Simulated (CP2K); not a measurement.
# One shape, several levels: CS (carbon monosulfide)

Aim: a comparison of 3 runs (AM1, MNDO, GFN0-xTB) of CS (carbon monosulfide). 

Program for the calculation: CP2K 2026.2.

3 further runs of the same task are left out: 2 that didn't finish, 1 set aside as unsound or not needed.

**What is known from experiment.**

Carbon monosulfide is a diatomic molecule, described here in the gas phase. The values are compiled ones from reference works.

The equilibrium distance between carbon and sulfur is given as 1.53 Å [5], and a second compilation puts the bond length at 1.5349 Å [7], which rounds to the same figure. The rotational constant of the vibrational ground state, B₀, is 0.817085 cm⁻¹ [9]. Zero-point vibration makes B₀ smaller, by roughly 0.4 %, than the constant Bₑ that follows from a calculated equilibrium bond length.

The electric dipole moment is listed as 1.958 D [4] and as 1.98 D [5], a difference of about 0.02 D.

For the first ionisation energy, one compilation gives 11.33 ± 0.01 eV [1] and another 11.71 eV [2]. The higher figure is an old one and lies well above the usual value of about 11.3 eV, so the lower is to be preferred. Electron spectroscopy gives a vertical ionisation energy of 11.4 eV for the outermost valence shell [3]; this refers to ionisation at the geometry of the neutral molecule, and is to be compared with a calculation in which the ion is not allowed to relax. The electron affinity is small, at 0.21 eV [6] or 0.20 eV [2].

The energy needed to break the molecule into its atoms is listed as 173.6 ± 3.5 kcal/mol [7], an old value; more recent work places it slightly lower. The proton affinity, which measures the energy released when the gaseous molecule takes up a proton, is 791.5 kJ/mol [8].

Sources

[1] a printed reference work, on ionization potentials of gas-phase molecules
[2] a printed reference work, on absolute electronegativity and hardness of atoms and ligands
[3] a printed reference work, on molecular photoionization in astrophysics and aeronomy
[4] a printed reference work, on electric dipole moments of small molecules
[5] a printed reference work, on bond lengths and dipole moments of small molecules
[6] a printed reference work, on molecular dipole moments, polarizabilities and electron affinities
[7] a printed reference work, on bond lengths and energies of heteronuclear diatomics
[8] a printed reference work, on gas-phase proton affinities of small molecules
[9] a printed reference work, on infrared, rotational and Raman spectroscopy of small molecules

The runs below aren't set against these values.

## Step 1: The structure to begin with

CS: 2 atoms, total charge 0, spin state singlet. As SMILES, `[C-]#[S+]`. Geometry: the measured bond length.

Bond lengths: C1–S2 1.535 Å.

## Step 2: A single-point energy at AM1 (run 1)

gas.inp

```
&GLOBAL
  PROJECT gas
  RUN_TYPE ENERGY
  PRINT_LEVEL MEDIUM
&END
&FORCE_EVAL
  METHOD QUICKSTEP
  &DFT
    &QS
      METHOD AM1
      EPS_DEFAULT 1.0E-10
      &SE
        &COULOMB
          CUTOFF [angstrom] 50
          RC_RANGE [angstrom] 0
        &END
        &EXCHANGE
          CUTOFF [angstrom] 50
          RC_RANGE [angstrom] 0
        &END
      &END
    &END
    &POISSON
      PERIODIC NONE
      POISSON_SOLVER ANALYTIC
    &END
    &SCF
      SCF_GUESS ATOMIC
      EPS_SCF 1.0E-07
      MAX_SCF 50
      &OT
        MINIMIZER DIIS
        PRECONDITIONER FULL_ALL
        LINESEARCH GOLD
      &END
      &OUTER_SCF
        EPS_SCF 1.0E-07
        MAX_SCF 8
      &END
    &END
    &PRINT
      &MOMENTS
        PERIODIC F
        REFERENCE COM
        MAX_MOMENT 1
      &END
      &MO_CUBES
        NLUMO 5
        NHOMO -1
        WRITE_CUBE F
      &END
      &HIRSHFELD OFF
      &END
    &END
  &END
  &SUBSYS
    &CELL
      ABC 16 16 17.5
      PERIODIC NONE
    &END
    &COORD
      SCALED T
      C    0.50000000   0.50000000   0.45614454
      S    0.50000000   0.50000000   0.54385546
    &END
  &END
&END
```

The run is started by

```console
OMP_NUM_THREADS=1 cp2k.psmp gas.inp > gas.out
```

The program printed:

```text
CP2K| version string:                                       CP2K version 2026.2
[...]
 GLOBAL| Method name                                                        CP2K
[...]
 GLOBAL| Run type                                                         ENERGY
[...]
                             - Atoms:                                          2
[...]
                             - Spherical basis functions:                      8
[...]
 Number of electrons:                                                         10
[...]
     1 OT DIIS     0.15E+00    0.0     0.29632813       -10.8801953183 -1.09E+01
[...]
    22 OT DIIS     0.15E+00    0.0     0.00000008       -11.7068591459 -1.67E-13
  *** SCF run converged in    22 steps ***
  Core-core repulsion energy [eV]:                            184.30961563944092
  Core Hamiltonian energy [eV]:                              -505.41185947556897
  Two-electron integral energy [eV]:                            5.08481172667060
  Electronic energy [eV]:                                    -502.86945361223366
  Total energy [eV]:                                         -318.55983797279276
  Atomic reference energy [eV]:                               322.83785447970143
  Heat of formation [kcal/mol]:                                98.65341209951184
[...]
 SE_DIPOLE| Moment [Debye]         -0.00000005       0.00000002      -1.03383281
 SE_DIPOLE| Derivative [a.u.]       0.00000000       0.00000000       0.00000000
 *** WARNING in qs_scf_post_se.F:140 :: Printing of MO cube files not ***
 *** implemented for Semi-Empirical method.                           ***
 ENERGY| Total FORCE_EVAL ( QS ) energy [hartree]            -11.706859145865863
[...]
```

Wall time 0.92 s (1 thread of Intel Xeon 6975P-C (Granite Rapids), shared host); peak memory 0.18 GiB.

## Step 3: Energy and forces at MNDO (run 2)

molecule.inp

```
&GLOBAL
 PROJECT_NAME molecule
 RUN_TYPE ENERGY_FORCE
 PRINT_LEVEL MEDIUM
&END GLOBAL

&FORCE_EVAL
 METHOD QUICKSTEP
 &DFT
  CHARGE 0
  MULTIPLICITY 1
  &QS
   METHOD MNDO
   EPS_DEFAULT 1.0E-10
   &SE
    &COULOMB
     CUTOFF [angstrom] 50
     RC_RANGE [angstrom] 0
    &END COULOMB
    &EXCHANGE
     CUTOFF [angstrom] 50
     RC_RANGE [angstrom] 0
    &END EXCHANGE
   &END SE
  &END QS
  &POISSON
   PERIODIC NONE
   POISSON_SOLVER ANALYTIC
  &END POISSON
  &SCF
   SCF_GUESS ATOMIC
   EPS_SCF 1.0E-07
   MAX_SCF 50
   &OT ON
    MINIMIZER DIIS
    PRECONDITIONER FULL_ALL
    LINESEARCH ADAPT
   &END OT
   &OUTER_SCF
    EPS_SCF 1.0E-07
    MAX_SCF 8
   &END OUTER_SCF
  &END SCF
  &PRINT
   &MOMENTS
    PERIODIC F
    REFERENCE COM
    MAX_MOMENT 1
   &END MOMENTS
   &MO_CUBES
    NLUMO 5
    NHOMO -1
    WRITE_CUBE F
   &END MO_CUBES
   &HIRSHFELD OFF
   &END HIRSHFELD
  &END PRINT
 &END DFT
 &SUBSYS
  &CELL
   ABC [angstrom] 10 10 11.5
   PERIODIC NONE
  &END CELL
  &COORD
   C      5.000000     5.000000     4.982530
   S      5.000000     5.000000     6.517470
  &END COORD
 &END SUBSYS
 &PRINT
  &FORCES ON
  &END FORCES
 &END PRINT
&END FORCE_EVAL
```

The run is started by

```console
OMP_NUM_THREADS=1 cp2k.psmp -i molecule.inp > molecule.out 2>&1
```

The program printed:

```text
CP2K| version string:                                       CP2K version 2026.2
[...]
 GLOBAL| Method name                                                        CP2K
[...]
 GLOBAL| Run type                                                   ENERGY_FORCE
[...]
                             - Atoms:                                          2
[...]
                             - Spherical basis functions:                      8
[...]
 Number of electrons:                                                         10
[...]
     1 OT DIIS     0.15E+00    0.0     0.32699427       -12.0468597734 -1.20E+01
[...]
    24 OT DIIS     0.15E+00    0.0     0.00000010       -12.9430117402 -1.14E-13
  *** SCF run converged in    24 steps ***
  Core-core repulsion energy [eV]:                            187.95582918610501
  Core Hamiltonian energy [eV]:                              -570.18362085280728
  Two-electron integral energy [eV]:                           60.06106188779188
  Electronic energy [eV]:                                    -540.15308990891128
  Total energy [eV]:                                         -352.19726072280633
  Atomic reference energy [eV]:                               356.80286347970144
  Heat of formation [kcal/mol]:                               106.20773108492411
[...]
 ENERGY| Total FORCE_EVAL ( QS ) energy [hartree]            -12.943011740211491
 FORCES| Atomic forces [hartree/bohr]
 FORCES|   Atom     x               y               z               |f|
 FORCES|      1  4.12687477E-10  8.68903673E-09  5.64377561E-02   5.64377561E-02
 FORCES|      2 -4.12687477E-10 -8.68903673E-09 -5.64377561E-02   5.64377561E-02
 FORCES| Sum     0.00000000E+00  0.00000000E+00  0.00000000E+00
 FORCES| Total atomic force                                       0.00000000E+00
[...]
```

It took 0.92 s on 1 thread of Intel Xeon 6975P-C (Granite Rapids), shared host; peak memory 0.19 GiB.

## Step 4: Energy and gradient at GFN0-xTB (run 3)

molecule.xyz

```xyz
2

C      0.000000     0.000000     0.000000
S      0.000000     0.000000     1.534941
```

calc.inp

```
&FORCE_EVAL
  METHOD QUICKSTEP
  &DFT
    CHARGE 0
    MULTIPLICITY 1
    &QS
      METHOD XTB
      EPS_DEFAULT 1.0E-10
      &XTB
        GFN_TYPE 0
        CHECK_ATOMIC_CHARGES F
      &END XTB
    &END QS
    &POISSON
      PERIODIC NONE
      POISSON_SOLVER ANALYTIC
    &END POISSON
    &SCF
      SCF_GUESS ATOMIC
      EPS_SCF 1.0E-07
      MAX_SCF 150
      ADDED_MOS 2
      &DIAGONALIZATION
        ALGORITHM STANDARD
      &END DIAGONALIZATION
      &MIXING
        METHOD DIRECT_P_MIXING
        ALPHA 0.4
      &END MIXING
    &END SCF
    &PRINT
      &MOMENTS
        PERIODIC F
        REFERENCE COM
        MAX_MOMENT 1
      &END MOMENTS
      &MO ON
        ENERGIES T
        OCCUPATION_NUMBERS T
        NDIGITS 6
        &EACH
          QS_SCF 0
        &END EACH
        ADD_LAST NUMERIC
      &END MO
      &HIRSHFELD OFF
      &END HIRSHFELD
    &END PRINT
  &END DFT
  &SUBSYS
    &CELL
      ABC [angstrom] 16 16 17.5
      PERIODIC NONE
    &END CELL
    &TOPOLOGY
      COORD_FILE_NAME molecule.xyz
      COORD_FILE_FORMAT XYZ
      &CENTER_COORDINATES
      &END CENTER_COORDINATES
    &END TOPOLOGY
  &END SUBSYS
  &PRINT
    &FORCES ON
    &END FORCES
  &END PRINT
&END FORCE_EVAL

&GLOBAL
  PROJECT_NAME calc
  RUN_TYPE ENERGY_FORCE
  PRINT_LEVEL MEDIUM
&END GLOBAL
```

The run is started by

```console
OMP_NUM_THREADS=1 cp2k.psmp -i calc.inp > calc.out 2>&1
```

The program printed:

```text
CP2K| version string:                                       CP2K version 2026.2
[...]
 GLOBAL| Method name                                                        CP2K
[...]
 GLOBAL| Run type                                                   ENERGY_FORCE
[...]
                             - Atoms:                                          2
[...]
                             - Spherical basis functions:                     13
[...]
 Number of electrons:                                                         10
[...]
 TB_DIPOLE| Moment [Debye]         -0.00000000      -0.00000000       1.97269341
 TB_DIPOLE| Derivative [a.u.]       0.00000000       0.00000000       0.00000000
[...]
 ENERGY| Total FORCE_EVAL ( QS ) energy [hartree]             -5.294373280881179
 FORCES| Atomic forces [hartree/bohr]
 FORCES|   Atom     x               y               z               |f|
 FORCES|      1 -1.35232252E-16 -1.93141985E-17  3.10043878E-02   3.10043878E-02
 FORCES|      2  1.35232252E-16  1.93141985E-17 -3.10043878E-02   3.10043878E-02
 FORCES| Sum     0.00000000E+00  0.00000000E+00  0.00000000E+00
 FORCES| Total atomic force                                       0.00000000E+00
[...]
```

Run time: 0.82 s. Hardware: 1 thread of Intel Xeon 6975P-C (Granite Rapids), shared host; peak memory 0.19 GiB.

## Step 5: All runs side by side

```csv
run,level,task,cell,energy (Eh),dipole moment (D),heat of formation (kcal/mol),wall time
1,AM1,energy,"(16, 16, 17.5)",-11.706859,1.03,98.7,0.92 s
2,MNDO,gradient,"(10, 10, 11.5)",-12.943012,0.06,106.2,0.92 s
3,GFN0-xTB,gradient,"(16, 16, 17.5)",-5.294373,1.97,–,0.82 s
```

## Step 6: What came out

| quantity | value |
| --- | --- |
| run 3: total energy | -5.29437 Eh |
| run 3: dipole moment (from atomic charges alone) | 1.97 D |
| run 3: HOMO energy | -11.67 eV |
| run 3: LUMO energy | -8.28 eV |
| run 3: HOMO–LUMO gap | 3.39 eV |
| run 3: dispersion energy | -0.57 kJ/mol |
| run 3: largest force on an atom | 1.594 eV/Å |

**Reading.** The dipole moment (its size) runs from 0.06 D (MNDO) to 1.97 D (GFN0-xTB). Some of these are taken from atomic charges alone. Force-field and semi-empirical energies have zeros of their own, so their totals don't compare. All runs together took 2.7 s, the longest 0.92 s.
